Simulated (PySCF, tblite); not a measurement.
# GeH₄: NMR shieldings

Wanted: NMR shieldings for GeH₄ (`[GeH4]`).

Programs: tblite 0.8.0 and PySCF 2.14.0, with routines of our own; each step states its level. All values are computed. Atoms count from 0.

1 further run of the same task is left out (for a basis unfit for spin-orbit shieldings).

**Experimental background.**

All the values below are taken from reference works and serve as general checks on a calculation rather than fine tests.

The Ge-H bond length of the tetrahedral molecule is given as 1.5251 Å, from infrared and Raman spectroscopy [2], and as 1.527 Å [1]. The two differ by about 0.002 Å, so either can serve as the reference for a computed geometry.

The fundamentals from vibrational spectroscopy are ν1 (a1) at 2106 cm⁻¹, ν2 (e) at 930.9 cm⁻¹, ν3 (t2) at 2113.6 cm⁻¹ and ν4 (t2) at 819.3 cm⁻¹ [3]. The antisymmetric stretch is also listed at 2114 cm⁻¹ [1]. In these older values the two stretches lie about 8 cm⁻¹ apart; later high-resolution work puts them closer still, within roughly 1 cm⁻¹, so their order is a poor test of a harmonic calculation. Against a static calculation, zero-point motion lengthens the bond by roughly 0.01 Å, and anharmonicity lowers the stretching fundamentals by roughly 80 cm⁻¹ from their harmonic values.

Soft X-ray absorption shows Ge 3p excitation lines at 124.7 and 129.7 eV [4]. These compare with energies of core-excited states, not with ground-state orbital energies.

The ⁷³Ge NMR shift is −283.7 ppm relative to Me4Ge [5], probably measured in the liquid or in solution rather than in the gas, so it is only a rough guide for the free molecule; a computed counterpart needs the shielding of both molecules at the same level of theory.

Two energies call for caution. The proton affinity, for formation of GeH5⁺, is 166.2 kcal/mol from work of 1980 [6]; it is tied to the scale of its time, and the later scale is higher. The first ionisation potential is listed as 11.33 eV [6], an old onset value well above the adiabatic threshold of about 10.5 eV from later photoionisation work, and it is not a sound reference for an adiabatic calculation.

Sources

[1] a printed reference work, on XH stretching frequencies of simple hydrides
[2] a printed reference work, on gas-phase molecular structures, bond lengths and angles
[3] a printed reference work, on vibrational frequencies of small polyatomic molecules
[4] a printed reference work, on synchrotron absorption and photoionization spectroscopy of molecules
[5] a printed reference work, on NMR chemical shifts of germanium, tin and lead
[6] a printed reference work, on gas-phase ion energetics and ionization potentials

The runs below aren't set against these values.

## 1. The starting structure

5 atoms, charge 0, multiplicity 1; geometry from: force field or distance geometry start.

## 2. Optimising the geometry with GFN2-xTB

The job: settings as JSON, then the geometry in Å.

```
{"job": {"kind": "relax", "xc": "GFN2-xTB", "basis": "xTB"}, "charge": 0, "multiplicity": 1}
Ge     0.008100    -0.003100    -0.002600
H     -0.631000    -0.889200    -1.112900
H      0.588600    -0.899400     1.126100
H     -1.090800     0.938200     0.580700
H      1.133700     0.856400    -0.608400
```

Command:

```bash
> OMP_NUM_THREADS=1 python heavy_run.py task.json out
```

This one command runs all jobs of the session in turn.

The log of the run:

```text
step      E/eV     max force
  0    -107.29679    0.903
  1    -107.33483    0.769
  2    -107.41128    0.544
  3    -107.42662    0.111
  4    -107.42770    0.053
  5    -107.42779    0.026
  6    -107.42782    0.022
  7    -107.42787    0.030
  8    -107.42792    0.032
  9    -107.42795    0.022
 10    -107.42797    0.007
```

Relaxation path:

```csv
step,energy from step 0 (eV),largest force (eV/Å)
0,0.0000,0.9028
1,-0.0380,0.7692
2,-0.1145,0.5437
3,-0.1298,0.1114
4,-0.1309,0.0526
5,-0.1310,0.0261
6,-0.1310,0.0217
7,-0.1311,0.0300
8,-0.1311,0.0315
9,-0.1312,0.0222
10,-0.1312,0.0070
```

Distances of close pairs at the start and the end, largest changes first:

```csv
bond,before (Å),after (Å),change (Å)
Ge0–H3,1.560,1.483,-0.077
Ge0–H1,1.558,1.483,-0.075
Ge0–H2,1.554,1.482,-0.071
Ge0–H4,1.540,1.482,-0.058
```

The end geometry stands in the next job.

## 3. Vibrational analysis with GFN2-xTB

The job: settings as JSON, then the geometry in Å.

```
{"job": {"kind": "ir", "xc": "GFN2-xTB", "basis": "xTB"}, "charge": 0, "multiplicity": 1}
Ge     0.001930     0.000896    -0.003615
H     -0.596829    -0.852020    -1.058228
H      0.553671    -0.858060     1.071360
H     -1.040422     0.891523     0.560996
H      1.090272     0.820514    -0.587699
```

The log of the run:

```text
mode    cm-1     km/mol
  1     765.5    331.88
  2     765.8    331.65
  3     766.3    332.12
  4     913.0      0.00
  5     913.8      0.00
  6    2057.6      0.04
  7    2165.5    415.26
  8    2166.6    415.43
  9    2167.5    415.35
```

The strongest bands and the atoms that carry them (share of the mass-weighted mode):

```csv
cm⁻¹,km/mol,atoms
766,331.9,"H4 33 %, H2 28 %, H3 22 %, H1 13 %"
766,331.6,"H1 35 %, H4 32 %, H3 20 %"
766,332.1,"H2 36 %, H3 30 %, H1 24 %"
2166,415.3,"H3 62 %, H1 34 %"
2167,415.4,"H2 53 %, H1 34 %"
2168,415.4,"H4 70 %, H2 20 %"
```

## 4. Geometry optimisation at PBE0-D3(BJ)/def2-SVP

The job: settings as JSON, then the geometry in Å.

```
{"job": {"xc": "PBE0", "basis": "def2-SVP", "d3": "d3bj", "grid": 1, "maxiter": 30, "shake": 0.01, "kind": "geom"}, "charge": 0, "multiplicity": 1}
Ge     0.022340    -0.024660     0.000570
H     -0.602510    -0.856550    -1.060380
H      0.533470    -0.860380     1.062710
H     -1.007190     0.893780     0.557470
H      1.087460     0.813830    -0.598250
```

The log of the run:

```text
step   0  E = -2078.85100230  max force = 0.026878
step   1  E = -2078.85660304  max force = 0.007008
step   2  E = -2078.85705244  max force = 0.001155
step   3  E = -2078.85705832  max force = 0.000136
optimisation converged
```

Wall time 2.5 s (1 thread of Arm Neoverse V2, shared host); peak memory 0.27 GiB.

Along the way:

```csv
step,energy from step 0 (eV),largest force component (eV/Å)
0,0.0000,1.3821
1,-0.1524,0.3604
2,-0.1646,0.0594
3,-0.1648,0.0070
```

Close pairs (by a distance rule), those that changed most:

```csv
bond,before (Å),after (Å),change (Å)
Ge0–H2,1.445,1.537,+0.092
Ge0–H4,1.482,1.537,+0.055
Ge0–H1,1.486,1.537,+0.051
Ge0–H3,1.488,1.537,+0.049
```

The next job starts from the end point, and lists it.

```csv
at the end point,value
point group (found at 0.08 Å tolerance),Td
"rotational constants (GHz, main isotopes)","79.620, 79.603, 79.558"
dipole moment (D),0.00
```

## 5. NMR shieldings: PBE/pcSseg-1 Ge:x2c-TZVPall-2c, spin-free

The job: settings as JSON, then the geometry in Å.

```
{"job": {"kind": "hnmr", "xc": "PBE", "basis": {"default": "pcSseg-1", "Ge": "x2c-TZVPall-2c"}, "rel": "sf"}, "charge": 0, "multiplicity": 1}
Ge     0.072252     0.224090    -0.171857
H     -0.567639    -0.652652    -1.260070
H      0.622858    -0.672024     0.949102
H     -0.986123     1.176079     0.408207
H      1.219138     1.044893    -0.782757
```

Method: PBE/pcSseg-1 Ge:x2c-TZVPall-2c GIAO NMR shielding, spin-free X2C, Gaussian nuclei, gas phase.

The log of the run:

```text
spin-free SCF
coarse grid: 17304 points
cycle   1  E = -2100.8493793496  dE = -1.406e-01  |g| = 5.833e-01  |ddm| = 1.976e+00
cycle   2  E = -2100.8302408038  dE =  1.914e-02  |g| = 8.136e-01  |ddm| = 4.691e-01
cycle   3  E = -2100.8722105729  dE = -4.197e-02  |g| = 2.024e-02  |ddm| = 3.012e-01
cycle   4  E = -2100.8723541199  dE = -1.435e-04  |g| = 1.208e-02  |ddm| = 4.759e-02
cycle   5  E = -2100.8723867231  dE = -3.260e-05  |g| = 6.710e-04  |ddm| = 1.419e-02
cycle   6  E = -2100.8723868966  dE = -1.735e-07  |g| = 8.946e-05  |ddm| = 1.001e-03
final grid: 34528 points
cycle   7  E = -2100.8723360572  dE = -1.327e-09  |g| = 1.215e-04  |ddm| = 2.491e-04
cycle   8  E = -2100.8723360565  dE =  6.585e-10  |g| = 1.637e-04  |ddm| = 9.442e-05
cycle   9  E = -2100.8723360581  dE = -1.583e-09  |g| = 7.938e-06  |ddm| = 5.634e-05
converged SCF energy = -2100.8723360581
check of the scalar solution
cycle   1  E = -2100.8723360581  dE = -2.101e+03  |FDS-SDF| = 7.938e-06
cycle   2  E = -2100.8723360581  dE =  1.819e-11  |FDS-SDF| = 1.285e-05
converged, E = -2100.8723360581

Field gradients (au) and densities at the nuclei (bohr^-3)
atom        Vxx        Vyy        Vzz        centre      nuclear mean
  0 Ge    -0.0003    -0.0012     0.0015      28216.120      28201.515
  1 H     -0.0681    -0.0681     0.1362          0.340          0.340
  2 H     -0.0681    -0.0681     0.1361          0.340          0.340
  3 H     -0.0680    -0.0681     0.1361          0.340          0.340
  4 H     -0.0681    -0.0681     0.1362          0.340          0.340
without picture change
  0 Ge                           0.0015                     41078.902

Core orbital energies (eV)
atom   shell        mean    spread
  0 Ge 1s       -10949.611   0.000
  0 Ge 2s        -1371.055   0.000
  0 Ge 3s         -167.807   0.000
  0 Ge 4s          -14.163   0.000
  0 Ge 2p        -1198.233   0.000
  0 Ge 3p         -114.996   0.000
  0 Ge 3d          -28.811   0.085

Shielding tensors (ppm)
atom      isotropic    diamagn.    paramagn.     s11        s22        s33       span
  0 Ge     1638.09     2766.80    -1128.71    1637.81    1637.99    1638.46       0.65
  1 H        27.29       27.77       -0.48      21.83      21.84      38.20      16.36
  2 H        27.29       27.84       -0.55      21.83      21.84      38.20      16.36
  3 H        27.29       27.75       -0.46      21.83      21.84      38.19      16.36
  4 H        27.29       27.67       -0.38      21.83      21.84      38.20      16.37
```

Run time: 1.9 s. Hardware: 1 thread of Arm Neoverse V2, shared host; peak memory 0.4 GiB.

## 6. Outcome

| quantity | value |
| --- | --- |
| strongest single infrared mode (GFN2-xTB) | 2167 cm⁻¹, 415 km/mol |
| zero-point energy (GFN2-xTB) | 18.1 kcal/mol |
| point group | Td |
| rotational constants (main isotopes) | 79.62, 79.60, 79.56 GHz |
| shieldings (step 5, PBE/pcSseg-1 Ge:x2c-TZVPall-2c, spin-free) | Ge0 1638.1, H1 27.3, H2 27.3, H3 27.3, H4 27.3 ppm |

**Reading.** No mode is imaginary among the 9: a minimum at this level. GFN2-xTB is a fitted tight-binding method: band positions and strengths are rough. Its intensities can rank the bands wrongly. Relaxing lowered the energy by 0.165 eV in 3 steps; the close pair that moved most is Ge0–H2, from 1.445 to 1.537 Å (PBE0/def2-SVP). No frequency check was run at this level, so the end point may be a saddle.
